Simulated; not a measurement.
# AlO (oxoaluminum) at 6 levels

Wanted: a comparison of 6 runs (U-r2SCAN/6-31G, U-wB97X/6-31G, UPBE/3-21G, UPBE/6-31G, UPBE0/6-31G, USVWN5/6-31G) of AlO (oxoaluminum). 

Program for the calculation: unnamed code.

48 further runs of the same task are left out: 2 that didn't finish, 46 set aside as unsound or not needed.

**What is known from experiment.**

Q: How long is the bond?
A: A compiled value for the doublet Σ ground state is 1.6176 Å [4].

Q: What is known of its rotation and vibration?
A: For ²⁷Al¹⁶O in its ²Σ⁺ ground state, the compiled equilibrium rotational constant B_e is 0.6413856 cm⁻¹ [5]. The harmonic wavenumber ω_e is given as 979.49 cm⁻¹ [5] and 979.2 cm⁻¹ [1]. Both are harmonic constants, to be set beside a harmonic calculation; anharmonicity puts the observed fundamental lower by roughly 14 cm⁻¹.

Q: How strong is the bond?
A: Compiled spectroscopic data give D₀ = 4.23 × 10⁴ cm⁻¹, counted from the ground vibrational state [1]; this is about 5.2 eV. Two older compiled values lie on either side, at 106 kcal/mol (about 4.6 eV) [2] and 5.98 eV [3]. The first is preferred, since later determinations fall near 5.3 eV and the older two miss them widely.

Q: What separates D₀ from a calculated well depth?
A: Zero-point energy makes the well depth larger than D₀ by about 0.06 eV. A calculation without spin-orbit coupling adds roughly 0.02 eV more, because it misses the lowering of the separated atoms.

Q: What is the enthalpy of formation?
A: Compiled values for the gas are 91.2 kJ/mol [6] and 83.68 kJ/mol [7]. Both are old, and later evaluations are lower, near 67 kJ/mol.

Sources

[1] a printed reference work, on spectroscopic constants of ground-state diatomic molecules
[2] a printed reference work, on flame atomization and dissociation of metal compounds
[3] a printed reference work, on flame emission and atomic absorption spectrometry
[4] a printed reference work, on bond properties of heteronuclear diatomic molecules
[5] a printed reference work, on spectroscopic constants of diatomic molecules
[6] a printed reference work, on standard thermodynamic properties of inorganic substances
[7] a printed reference work, on thermochemical data of aluminium and boron compounds

The runs below aren't set against these values.

**1. The structure to begin with**

The species is AlO (2 atoms), meant as a doublet with charge 0. As SMILES, `[O]=[Al]`. The Al2–O1 distance was set to 2.025 Å, away from the relaxed value.

Bond lengths: O1–Al2 2.025 Å.

**2. The energy at U-r2SCAN/6-31G (run 1)**

in.yaml reads:

```yaml
crystal:
  periodic: [false, false, false]
  atoms:
    - symbol: O
      position_ang: [0.000000, -0.000000, -0.429930]
    - symbol: Al
      position_ang: [-0.000000, 0.000000, 1.594970]
basis:
  gaussian: {orbitals: 6-31G}
hamiltonian: {xc: r2scan}
accuracy: high
magnetization: {spin_polarized: true, initial_magnetization: 1}
```

Run with:

```sh
$ dft run in.yaml --threads 1 --pin off --max-ram 3480MiB --events-out events.jsonl --progress --plain --runs-dir runs
```

Standard output:

```text
Warning: RAYON_NUM_THREADS=1 ignored (pool sized by the plan → 1); use --threads N
Functional definition: r2SCAN
  name "r2SCAN"
  parameter k0 = 0.174
  parameter k1 = 0.065
  parameter a1 = 4.9479
  exchange = r2scan_x(k0 = k0, k1 = k1, a1 = a1)
  correlation = r2scan_c
409 factors; integrals over basis functions are off by at most 2.9e-9 eV
mean field evaluation 1: about -8622.9432 eV, gradient 5.3e1 eV
mean field evaluation 2: about -8419.4168 eV, gradient 1.3e2 eV
mean field evaluation 4: about -8629.7567 eV, gradient 4.2e1 eV
mean field evaluation 8: about -8638.6479 eV, gradient 3.7e-1 eV
mean field evaluation 16: about -8638.6559 eV, gradient 3.4e-4 eV
mean field evaluation 32: about -8638.8617 eV, gradient 1.7e-3 eV
mean field evaluation 64: about -8638.8617 eV, gradient 2.1e-8 eV
mean field evaluation 96: about -8638.8326 eV, gradient 3.3e-1 eV
mean field -8638.86171712 eV, -317.4723124735 hartree, gradient 2.3e-8 eV, S^2 0.758788; 8 other end points of the search recorded, 0 dependent functions left out
reference -8638.86172142 eV, -317.4723126312 hartree; 11, 10 occupied and 11, 12 virtual orbitals, 409 factors
Total energy: -8638.86172142 eV, -317.4723126312 hartree
```

Run time: 11 s. Hardware: 1 thread of Intel Xeon Platinum 8488C (Sapphire Rapids), shared host; peak memory 0.2 GiB.

**3. A single-point energy at U-wB97X/6-31G (run 2)**

in.yaml reads:

```yaml
crystal:
  periodic: [false, false, false]
  atoms:
    - {symbol: O, position_ang: [0.000000, -0.000000, -0.429930]}
    - {symbol: Al, position_ang: [-0.000000, 0.000000, 1.594970]}
basis:
  gaussian: {orbitals: 6-31G}
magnetization: {spin_polarized: true, initial_magnetization: 1}
hamiltonian: {xc: {name: wB97X}}
accuracy: high
```

Run with:

```sh
$ dft run in.yaml --threads 1 --pin off --max-ram 3480MiB --events-out events.jsonl --progress --plain --runs-dir runs
```

Standard output:

```text
Warning: RAYON_NUM_THREADS=1 ignored (pool sized by the plan → 1); use --threads N
Functional definition: wB97X
  name "wB97X"
  parameter omega = 0.3/bohr
  parameter cx = 0.157706
  parameter cx1 = 0.726479
  parameter cx2 = 1.04760
  parameter cx3 = -5.70635
  parameter cx4 = 13.2794
  parameter css1 = -4.33879
  parameter css2 = 18.2308
  parameter css3 = -31.7430
  parameter css4 = 17.2901
  parameter cos1 = 2.37031
  parameter cos2 = -11.3995
  parameter cos3 = 6.58405
  parameter cos4 = -3.78132
  exchange = spin_sum(e_x_unif_sr(omega)*poly(b97_u_x, 1 - cx, cx1, cx2, cx3, cx4)) + cx*exact_x_sr(omega)
      + exact_x_lr(omega)
  correlation = spin_sum(e_c_pw_same_spin*poly(b97_u_same, 1, css1, css2, css3, css4))
      + integral(e_c_pw_opposite_spin*poly(b97_u_opposite, 1, cos1, cos2, cos3, cos4))
409 factors; integrals over basis functions are off by at most 2.9e-9 eV
166 factors; integrals over basis functions are off by at most 1.9e-9 eV
mean field evaluation 1: about -8627.6143 eV, gradient 4.6e1 eV
mean field evaluation 2: about -8501.8155 eV, gradient 1.2e2 eV
mean field evaluation 4: about -8639.0088 eV, gradient 4.4e0 eV
mean field evaluation 8: about -8639.3754 eV, gradient 3.1e-1 eV
mean field evaluation 16: about -8639.3776 eV, gradient 5.0e-4 eV
mean field evaluation 32: about -8639.4134 eV, gradient 4.2e-1 eV
mean field -8639.83159723 eV, -317.5079549102 hartree, gradient 2.0e-8 eV, S^2 0.756277; 3 other end points of the search recorded, 0 dependent functions left out
reference -8639.83159506 eV, -317.5079548304 hartree; 11, 10 occupied and 11, 12 virtual orbitals, 409 factors
Total energy: -8639.83159506 eV, -317.5079548304 hartree
```

Run time: 13 s. Hardware: 1 thread of Intel Xeon Platinum 8488C (Sapphire Rapids), shared host; peak memory 0.32 GiB.

**4. The energy at UPBE/3-21G (run 3)**

run.yaml reads:

```yaml
crystal:
  periodic: [false, false, false]
  atoms:
    - {symbol: O, position_ang: [0.000000, -0.000000, -0.429930]}
    - {symbol: Al, position_ang: [-0.000000, 0.000000, 1.594970]}
basis:
  gaussian: {orbitals: 3-21G.json}
magnetization: {spin_polarized: true, initial_magnetization: 1}
hamiltonian: {xc: {name: PBE}}
accuracy: high
```

The basis set 3-21G is read from a file made from the Basis Set Exchange's data (not shown).

Run with:

```sh
$ dft run run.yaml --threads 1 --pin off --max-ram 3480MiB --events-out events.jsonl --progress --plain --runs-dir runs
```

Standard output:

```text
Warning: RAYON_NUM_THREADS=1 ignored (pool sized by the plan → 1); use --threads N
Functional definition: PBE
  name "PBE"
  parameter kappa = 0.804
  parameter beta = 0.06672455060314922
  exchange = pbe_x(kappa = kappa, mu = beta*pi^2/3)
  correlation = pbe_c(beta = beta)
401 factors; integrals over basis functions are off by at most 4.7e-9 eV
mean field evaluation 1: about -8573.5993 eV, gradient 5.2e1 eV
mean field evaluation 2: about -8358.3675 eV, gradient 1.4e2 eV
mean field evaluation 4: about -8579.5743 eV, gradient 3.9e1 eV
mean field evaluation 8: about -8587.8071 eV, gradient 6.5e0 eV
mean field evaluation 16: about -8588.0574 eV, gradient 2.1e-1 eV
mean field evaluation 32: about -8588.0870 eV, gradient 2.5e-8 eV
mean field evaluation 64: about -8588.0377 eV, gradient 3.6e-7 eV
mean field evaluation 96: about -8588.0740 eV, gradient 1.0e0 eV
mean field -8588.08699873 eV, -315.6063759889 hartree, gradient 4.4e-8 eV, S^2 0.773709; 9 other end points of the search recorded, 0 dependent functions left out
reference -8588.08700111 eV, -315.6063760763 hartree; 11, 10 occupied and 11, 12 virtual orbitals, 401 factors
Total energy: -8588.08700111 eV, -315.6063760763 hartree
```

It took 4.2 s on 1 thread of Intel Xeon Platinum 8488C (Sapphire Rapids), shared host; peak memory 0.12 GiB.

Runs 4 to 5 aren't shown in full; the table further down has their settings and results.

**5. The energy at USVWN5/6-31G (run 6)**

in.yaml reads:

```yaml
crystal:
  periodic: [false, false, false]
  atoms:
    - symbol: O
      position_ang: [0.000000, -0.000000, -0.429930]
    - symbol: Al
      position_ang: [-0.000000, 0.000000, 1.594970]
basis:
  gaussian:
    orbitals: 6-31G
magnetization:
  spin_polarized: true
  initial_magnetization: 1
hamiltonian:
  xc: {name: SVWN5}
accuracy: high
```

Run with:

```sh
$ dft run in.yaml --threads 1 --pin off --max-ram 3480MiB --events-out events.jsonl --progress --plain --runs-dir runs
```

Standard output:

```text
Warning: RAYON_NUM_THREADS=1 ignored (pool sized by the plan → 1); use --threads N
Functional definition: SVWN5
  name "SVWN5"
  exchange = slater_x
  correlation = vwn5_c
409 factors; integrals over basis functions are off by at most 2.9e-9 eV
mean field evaluation 1: about -8580.7641 eV, gradient 5.5e1 eV
mean field evaluation 2: about -8332.9804 eV, gradient 1.4e2 eV
mean field evaluation 4: about -8586.5317 eV, gradient 4.4e1 eV
mean field evaluation 8: about -8596.1277 eV, gradient 1.8e1 eV
mean field evaluation 16: about -8597.2605 eV, gradient 1.3e-1 eV
mean field evaluation 32: about -8597.2564 eV, gradient 1.4e-1 eV
mean field evaluation 64: about -8597.0422 eV, gradient 5.7e0 eV
mean field -8597.26115052 eV, -315.9435198487 hartree, gradient 2.2e-8 eV, S^2 0.765361; 8 other end points of the search recorded, 0 dependent functions left out
reference -8597.26115298 eV, -315.9435199392 hartree; 11, 10 occupied and 11, 12 virtual orbitals, 409 factors
Total energy: -8597.26115298 eV, -315.9435199392 hartree
```

It took 1.6 s on 1 thread of Intel Xeon Platinum 8488C (Sapphire Rapids), shared host; peak memory 0.11 GiB.

**6. The series**

```
run           level  energy (Eh)   ⟨S²⟩  wall time
  1  U-r2SCAN/6-31G  -317.472313  0.759       11 s
  2   U-wB97X/6-31G  -317.507955  0.756       13 s
  3      UPBE/3-21G  -315.606376  0.774      4.2 s
  4      UPBE/6-31G  -317.326822  0.772      3.9 s
  5     UPBE0/6-31G  -317.345200  0.756      3.3 s
  6    USVWN5/6-31G  -315.943520  0.765      1.6 s
```

**7. What came out**

```
           quantity          value
run 6: total energy  -315.94352 Eh
        run 6: ⟨S²⟩          0.765
```

What this shows: Totals of different functionals can't be ranked against each other. All runs together took 37 s, the longest 13 s.
